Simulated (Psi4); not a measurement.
# NaF (SMILES [F][Na]) at SCAN/def2-TZVPD (ints tolerance 1e-10, sweep point 5)

What is the vertical singlet–triplet gap of NaF at SCAN/def2-TZVPD (ints tolerance 1e-10, sweep point 5)? 

Program for the calculation: Psi4 1.11.

4 further runs of the same task are left out: 4 set aside as unsound or not needed.

**What is known from experiment.**

All values here are compiled ones from reference works and refer to the gas-phase monomer, not to the rock-salt crystal, where the Na–F distance is much longer, nor to the dimer Na₂F₂, which is also present in the vapour. They serve as general benchmarks rather than fine tests.

Structural measurements give the equilibrium Na–F distance, listed as 192.6 pm [2] and as 1.93 Å [1]; the second agrees with the first after rounding.

Vibrational spectroscopy gives a harmonic stretching wavenumber of 536 cm⁻¹ for the gas-phase molecule [7]. Another compilation has 536.1 cm⁻¹ and calls it the fundamental [2], but this too is most probably the harmonic constant. The distinction matters for a calculation, because anharmonicity places the fundamental of NaF below its harmonic wavenumber by roughly 7 cm⁻¹, far more than the last digit quoted.

Electrical measurements give the dipole moment, which is large, as expected for a strongly ionic molecule. The compiled magnitudes are 8.12 D [1] and 8.16 D [6], with a further entry of 27.22 × 10⁻³⁰ C m [2], which is equivalent to the higher of the two. The difference of 0.04 D, or about half a per cent, is probably not scatter: the lower value appears to refer to the equilibrium distance and the higher to the vibrational ground state.

Thermochemical data give the enthalpy of formation of the gas from the elements as −69.2 kcal/mol at 298.15 K [8]; this is an old compiled value. For the energy needed to break the bond, the tabulated figures are 113.9 kcal/mol [4], 114.5 kcal/mol [5] and 115 kcal/mol [3]. These three span 1.1 kcal/mol, or about one per cent of the bond energy.

Sources

[1] a printed reference work, on thermodynamic properties and molecular dipole moments tables
[2] a printed reference work, on ionic bonding in gas-phase alkali halide molecules
[3] a printed reference work, on lone pairs, electronegativity and diatomic bond energies
[4] a printed reference work, on bonding in heteronuclear diatomic molecules
[5] a printed reference work, on polar covalence and bond energies of gaseous halides
[6] a printed reference work, on bond lengths and dipole moments of small molecules
[7] a printed reference work, on vibrational frequencies versus valence and coordination number
[8] a printed reference work, on thermodynamic tables of gaseous halides and elements

The runs below aren't set against these values.

## 1. Starting point

NaF: 2 atoms, total charge 0, spin state singlet. SMILES: `[F][Na]`. Geometry: relaxed at PBE0-D4/def2-TZVP.

Bond lengths: F1–Na2 1.922 Å.

## 2. A single-point energy at SCAN/def2-TZVPD (ints tolerance 1e-10, sweep point 5)

calc.in

```
memory 1600 mb

molecule {
  F     -0.804100     0.240100    -0.422400
  Na     0.833600    -0.300300     0.426500
  symmetry c1
}

set {
  basis                def2-TZVPD
  reference            rks
  puream               true
  scf_type             direct
  dft_radial_points    99
  dft_spherical_points 590
  ints_tolerance       1e-10
  maxiter              60
}

energy_value = energy("scan")
print_variables()
```

Run with:

```
$ psi4 calc.in calc.out -n 1
```

calc.out:

```text
[...]
  Running in c1 symmetry.
[...]
  Nuclear repulsion =   27.254943605581587
[...]
  Multiplicity = 1
[...]
  Nalpha       = 10
  Nbeta        = 10
[...]
    Number of basis functions: 75
[...]
   @DF-RKS iter   1:  -262.00503505141239   -2.71334e-01   9.53824e-03 DIIS/ADIIS
[...]
   @RKS iter  11:  -262.18617953639892   -1.61276e-08   5.98445e-07 DIIS
[...]
    Orbital Energies [Eh]
    ---------------------
    Doubly Occupied:
       1A    -38.212630     2A    -24.280967     3A     -2.172342
       4A     -1.090003     5A     -1.090003     6A     -1.087597
       7A     -0.910458     8A     -0.201754     9A     -0.194525
      10A     -0.194525
[...]
  @RKS Final Energy:  -262.18617953639892
   => Energetics <=
    Nuclear Repulsion Energy =             27.2549436055815875
    One-Electron Energy =                -423.9714493422029591
    Two-Electron Energy =                 159.5138196462986002
    DFT Exchange-Correlation Energy =     -24.9834934460761566
    Empirical Dispersion Energy =           0.0000000000000000
    VV10 Nonlocal Energy =                  0.0000000000000000
    Total Energy =                       -262.1861795363989245
[...]
 Multipole Moments:
 ------------------------------------------------------------------------------------
     Multipole            Electronic (a.u.)      Nuclear  (a.u.)        Total (a.u.)
 ------------------------------------------------------------------------------------
 L = 1.  Multiply by 2.5417464519 to convert [e a0] to [Debye]
 Dipole X            :          0.0000000           -0.0000000            0.0000000
 Dipole Y            :         -0.0000000            0.0000000           -0.0000000
 Dipole Z            :          2.9665579            0.1794646            3.1460225
 Magnitude           :                                                    3.1460225
[...]
```

It took 9.9 s on 1 thread of AMD EPYC 7R43 (Zen 3), shared host; peak memory 0.72 GiB.

## 3. The triplet at the same level

job.dat

```
memory 1.6 GB

molecule mol {
  0 3
  F     -0.804100     0.240100    -0.422400
  Na     0.833600    -0.300300     0.426500
  symmetry c1
}

set globals {
  basis                def2-TZVPD
  reference            uks
  puream               true
  scf_type             direct
  dft_radial_points    99
  dft_spherical_points 590
  ints_tolerance       1e-10
  maxiter              150
}

energy('scan')
```

Run with:

```
$ psi4 -n 1 job.dat job.out
```

job.out:

```text
[...]
  Running in c1 symmetry.
[...]
  Nuclear repulsion =   27.254943605581587
[...]
  Multiplicity = 3
[...]
  Nalpha       = 11
  Nbeta        = 9
[...]
    Number of basis functions: 75
[...]
   @DF-UKS iter   1:  -261.98052869170743   -2.46828e-01   2.48368e-03 ADIIS/DIIS
[...]
   @UKS iter   9:  -261.98979624342246   -1.82040e-08   5.61751e-07 DIIS
[...]
   @S^2 Observed:                2.002452557E+00
[...]
    Orbital Energies [Eh]
    ---------------------
    Alpha Occupied:
       1A    -38.211751     2A    -24.657580     3A     -2.172152
       4A     -1.279077     5A     -1.089336     6A     -1.088773
       7A     -1.087075     8A     -0.601205     9A     -0.509382
      10A     -0.503389    11A     -0.102867
    Alpha Virtual:
      12A     -0.034383    13A     -0.031597    14A     -0.017183
      15A      0.030867    16A      0.048692    17A      0.049811
      18A      0.055961    19A      0.089907    20A      0.097408
      21A      0.099260    22A      0.154265    23A      0.154398
      24A      0.172410    25A      0.175058    26A      0.193751
[...]
  @UKS Final Energy:  -261.98979624342246
   => Energetics <=
    Nuclear Repulsion Energy =             27.2549436055815875
    One-Electron Energy =                -420.8557471617856436
    Two-Electron Energy =                 156.4164705053680109
    DFT Exchange-Correlation Energy =     -24.8054631925864442
    Empirical Dispersion Energy =           0.0000000000000000
    VV10 Nonlocal Energy =                  0.0000000000000000
    Total Energy =                       -261.9897962434224610
[...]
 Multipole Moments:
 ------------------------------------------------------------------------------------
     Multipole            Electronic (a.u.)      Nuclear  (a.u.)        Total (a.u.)
 ------------------------------------------------------------------------------------
 L = 1.  Multiply by 2.5417464519 to convert [e a0] to [Debye]
 Dipole X            :         -0.0000000           -0.0000000           -0.0000000
 Dipole Y            :         -0.0000000            0.0000000           -0.0000000
 Dipole Z            :         -0.9972728            0.1794646           -0.8178083
 Magnitude           :                                                    0.8178083
[...]
```

Run time: 14 s. Hardware: 1 thread of AMD EPYC 7R43 (Zen 3), shared host; peak memory 0.72 GiB.

## 4. Summary of results

Level: SCAN/def2-TZVPD (ints tolerance 1e-10, sweep point 5).

| quantity | value |
| --- | --- |
| singlet: total energy | -262.18618 Eh |
| singlet: dipole moment | 8.00 D |
| singlet: HOMO energy | -5.29 eV |
| singlet: LUMO energy | -1.24 eV |
| singlet: HOMO–LUMO gap | 4.05 eV |
| triplet: total energy | -261.98980 Eh |
| triplet: dipole moment | 2.08 D |
| triplet: HOMO energy (highest over α and β) | -2.80 eV |
| triplet: ⟨S²⟩ | 2.002 |
| vertical energy of the triplet above the singlet | 5.344 eV |

**Reading.** At this shape the triplet lies 5.34 eV (516 kJ/mol) above the singlet.
